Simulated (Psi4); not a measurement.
**AsH3 (arsine) at PBE/cc-pVTZ (Cholesky decomposition, cholesky tolerance 1e-05, sweep point 7)**

Aim: the vertical singlet–triplet gap of AsH3 (arsine) at PBE/cc-pVTZ (Cholesky decomposition, cholesky tolerance 1e-05, sweep point 7), from 2 runs. 

The results are computed with Psi4 1.11.

2 further runs of the same task are left out: 2 for a known fault of the program.

**What is known from experiment.**

The values below, all compiled in reference works, refer to gaseous AsH₃ unless AsD₃ is named. The equilibrium As–H distance from microwave and infrared spectroscopy is 1.511 Å, with an equilibrium H–As–H angle of 92.1° [7]; this geometry is the direct counterpart of an optimised structure. Other compiled distances are 152 pm [6] and 1.5192 ± 0.002 Å, the latter being the lower end of a reported range [5]. Other values for the angle are 91.8° [8] and 91.6° [9]. A rotational constant of 3.723 cm⁻¹ is also listed [15], but it is an old value and lies below the usual B₀, near 3.75 cm⁻¹. The dipole moment is given as 0.22 D [13], which agrees with the usual value, and as 0.20 D [14], which is slightly low. The ⁷⁵As quadrupole coupling constant e²Qq is −160.1 ± 0.4 MHz in AsH₃ and −165.9 ± 0.4 MHz in AsD₃ [13]. Both are old values, and later work on AsH₃ gives a magnitude larger by roughly 2 to 3 MHz, well outside the quoted uncertainty.

The fundamentals of AsH₃ are listed as ν₁ = 2116, ν₂ = 905, ν₃ = 2123 and ν₄ = 1003 cm⁻¹ [13]. A second set, from infrared and Raman spectra of the gas, has ν₁ = 2122, ν₂ = 906 and ν₄ = 1005 cm⁻¹ [12]. For ν₁ the lower value is the closer to modern work, while both values of ν₄ are a few cm⁻¹ too high. For AsD₃ the fundamentals are ν₁ = 1523, ν₂ = 660, ν₃ = 1529 and ν₄ = 714 cm⁻¹ [13]. Anharmonicity matters most for the stretches: harmonic frequencies should lie above the observed ones by roughly 90 cm⁻¹ in AsH₃ and by about half as much in AsD₃. Ultraviolet photoelectron spectroscopy gives two sets of energies for ionisation from the 2a₁ orbital, which leaves the ion in its ²A₁ state. The adiabatic values are 9.89 ± 0.01 and 10.06 ± 0.03 eV, and the vertical ones 10.51 ± 0.01 and 10.58 ± 0.02 eV [11]. The adiabatic pair thus differs by 0.17 eV, far more than the stated uncertainties. For the ²E ion state the adiabatic and vertical energies are 11.9 ± 0.1 and 12.9 ± 0.1 eV [11]. The ultraviolet absorption of the neutral molecule has a maximum at 183 nm [10]. The enthalpy of formation from the elements at 298 K is 15.88 kcal/mol [1], also given as 15.9 kcal/mol [2]; at 0 K it is 17.70 kcal/mol [3]. The standard molar entropy at 298.15 K is 222.78 J/(mol K) [4]. The dissociation energy of the H₂As–H bond is listed as 319.2 kJ/mol [10], which is best read as a bond enthalpy near room temperature. A static well depth would be higher by roughly 20 kJ/mol, mainly because zero-point energy is lost when the bond breaks.

Sources

[1] a printed reference work, on standard thermochemical properties of inorganic compounds
[2] a printed reference work, on standard thermodynamic properties of elements and inorganic compounds
[3] a printed reference work, on standard thermochemical data for arsenic and barium compounds
[4] a printed reference work, on thermodynamic functions of common elements and compounds
[5] a printed reference work, on bonding and structure of organoarsenic and organoantimony compounds
[6] a printed reference work, on bonding and hybridisation in main-group hydrides
[7] a printed reference work, on gas-phase structures of small inorganic molecules
[8] a printed reference work, on bond lengths and angles of gas-phase molecules
[9] a printed reference work, on XH stretching frequencies of simple hydrides
[10] a printed reference work, on structure and properties of AH3 type molecules
[11] a printed reference work, on ultraviolet photoelectron ionization energies of small molecules
[12] a printed reference work, on spectroscopy and analysis of organoarsenic and related compounds
[13] a printed reference work, on properties of arsenic, antimony and bismuth trihydrides
[14] a printed reference work, on dipole moments and liquid properties of inorganic substances
[15] a printed reference work, on rotational constants and geometries of four-atomic molecules

This is context; the session makes no direct comparison.

### Step 1. The structure to begin with

AsH3: 4 atoms, total charge 0, spin state singlet. As SMILES, `[AsH3]`. The coordinates come from a PBE0-D4/def2-TZVP relaxation.

Bond lengths: As1–H2 1.522 Å, As1–H3 1.522 Å, As1–H4 1.522 Å. Angles: H2–As1–H3 92.0°, H2–As1–H4 92.0°, H3–As1–H4 92.0°.

### Step 2. The energy at PBE/cc-pVTZ (Cholesky decomposition, cholesky tolerance 1e-05, sweep point 7)

job.inp reads:

```
memory 1600 MB

molecule {
  As    -0.215800     0.487600    -0.346000
  H      0.349900     0.630300     1.059400
  H     -1.068000    -0.705500     0.061100
  H      0.933900    -0.412500    -0.774500
  units angstrom
  symmetry c1
}

set basis cc-pVTZ
set reference rks
set puream true
set scf_type cd
set dft_radial_points 99
set dft_spherical_points 590
set cholesky_tolerance 1e-05

e, wfn = energy('pbe', return_wfn=True)
```

Run with:

```bash
$ psi4 job.inp job.out -n 1
```

job.out:

```text
[...]
  Running in c1 symmetry.
[...]
  Nuclear repulsion =   35.153177936618192
[...]
  Multiplicity = 1
[...]
  Nalpha       = 18
  Nbeta        = 18
[...]
    Number of basis functions: 85
[...]
   @RKS iter   1: -2236.20533212414512   -1.78087e+00   2.54427e-02 DIIS/ADIIS
[...]
   @RKS iter   8: -2237.35815538775341   -3.61024e-09   5.49997e-08 DIIS
[...]
    Orbital Energies [Eh]
    ---------------------
    Doubly Occupied:
       1A   -424.125382     2A    -53.205137     3A    -47.586946
       4A    -47.586946     5A    -47.585523     6A     -6.732979
       7A     -4.835651     8A     -4.835647     9A     -4.830935
      10A     -1.510515    11A     -1.510515    12A     -1.507065
      13A     -1.507065    14A     -1.505105    15A     -0.581293
      16A     -0.329602    17A     -0.329599    18A     -0.246997
[...]
  @RKS Final Energy: -2237.35815538775341
   => Energetics <=
    Nuclear Repulsion Energy =             35.1531779366181922
    One-Electron Energy =               -3185.7829683762984132
    Two-Electron Energy =                 997.0306346153680579
    DFT Exchange-Correlation Energy =     -83.7589995634411935
    Empirical Dispersion Energy =           0.0000000000000000
    VV10 Nonlocal Energy =                  0.0000000000000000
    Total Energy =                      -2237.3581553877534134
[...]
 Multipole Moments:
 ------------------------------------------------------------------------------------
     Multipole            Electronic (a.u.)      Nuclear  (a.u.)        Total (a.u.)
 ------------------------------------------------------------------------------------
 L = 1.  Multiply by 2.5417464519 to convert [e a0] to [Debye]
 Dipole X            :         -0.8256984            0.8719188            0.0462204
 Dipole Y            :          1.8657163           -1.9702011           -0.1044847
 Dipole Z            :         -1.3238410            1.3979791            0.0741381
 Magnitude           :                                                    0.1361978
[...]
```

Wall time 18 s (1 thread of Intel Xeon 6975P-C (Granite Rapids), shared host); peak memory 1.8 GiB.

### Step 3. The triplet, same level

ash3.dat reads:

```
memory 1600 MB

molecule {
  0 3
  As    -0.215800     0.487600    -0.346000
  H      0.349900     0.630300     1.059400
  H     -1.068000    -0.705500     0.061100
  H      0.933900    -0.412500    -0.774500
  units angstrom
  symmetry c1
}

set globals {
  basis cc-pVTZ
  reference uks
  puream true
  scf_type cd
  dft_radial_points 99
  dft_spherical_points 590
  cholesky_tolerance 1e-05
  maxiter 150
}

e_tot, wfn = energy("pbe", return_wfn=True)
```

Run with:

```bash
$ psi4 -n 1 ash3.dat ash3.out
```

ash3.out:

```text
[...]
  Running in c1 symmetry.
[...]
  Nuclear repulsion =   35.153177936618192
[...]
  Multiplicity = 3
[...]
  Nalpha       = 19
  Nbeta        = 17
[...]
    Number of basis functions: 85
[...]
   @UKS iter   1: -2236.10896798701651   -1.68451e+00   2.45063e-02 DIIS/ADIIS
[...]
   @UKS iter  14: -2237.14245190662314   -2.46752e-07   5.88270e-07 DIIS
[...]
   @S^2 Observed:                2.004343991E+00
[...]
    Orbital Energies [Eh]
    ---------------------
    Alpha Occupied:
       1A   -424.173870     2A    -53.251023     3A    -47.634696
       4A    -47.632779     5A    -47.630960     6A     -6.781641
       7A     -4.888499     8A     -4.883193     9A     -4.877148
      10A     -1.562091    11A     -1.561636    12A     -1.557662
      13A     -1.552614    14A     -1.551933    15A     -0.620825
      16A     -0.358560    17A     -0.354528    18A     -0.316150
      19A     -0.052612
    Alpha Virtual:
      20A     -0.045039    21A     -0.013444    22A      0.138517
      23A      0.139024    24A      0.144055    25A      0.171030
[...]
  @UKS Final Energy: -2237.14245190662314
   => Energetics <=
    Nuclear Repulsion Energy =             35.1531779366181922
    One-Electron Energy =               -3184.0705789926078069
    Two-Electron Energy =                 995.5273608248355686
    DFT Exchange-Correlation Energy =     -83.7524116754694035
    Empirical Dispersion Energy =           0.0000000000000000
    VV10 Nonlocal Energy =                  0.0000000000000000
    Total Energy =                      -2237.1424519066231369
[...]
 Multipole Moments:
 ------------------------------------------------------------------------------------
     Multipole            Electronic (a.u.)      Nuclear  (a.u.)        Total (a.u.)
 ------------------------------------------------------------------------------------
 L = 1.  Multiply by 2.5417464519 to convert [e a0] to [Debye]
 Dipole X            :         -0.9128925            0.8719188           -0.0409737
 Dipole Y            :          1.9713313           -1.9702011            0.0011302
 Dipole Z            :         -1.4118235            1.3979791           -0.0138443
 Magnitude           :                                                    0.0432642
[...]
```

Wall time 24 s (1 thread of Intel Xeon 6975P-C (Granite Rapids), shared host); peak memory 1.8 GiB.

### Step 4. Results

At PBE/cc-pVTZ (Cholesky decomposition, cholesky tolerance 1e-05, sweep point 7):

| quantity | value |
| --- | --- |
| singlet: total energy | -2237.35816 Eh |
| singlet: dipole moment | 0.35 D |
| singlet: HOMO energy | -6.72 eV |
| singlet: LUMO energy | -0.28 eV |
| singlet: HOMO–LUMO gap | 6.44 eV |
| triplet: total energy | -2237.14245 Eh |
| triplet: dipole moment | 0.11 D |
| triplet: HOMO energy (highest over α and β) | -1.43 eV |
| triplet: ⟨S²⟩ | 2.004 |
| vertical energy of the triplet above the singlet | 5.870 eV |

What this shows: At this shape the triplet lies 5.87 eV (566 kJ/mol) above the singlet.
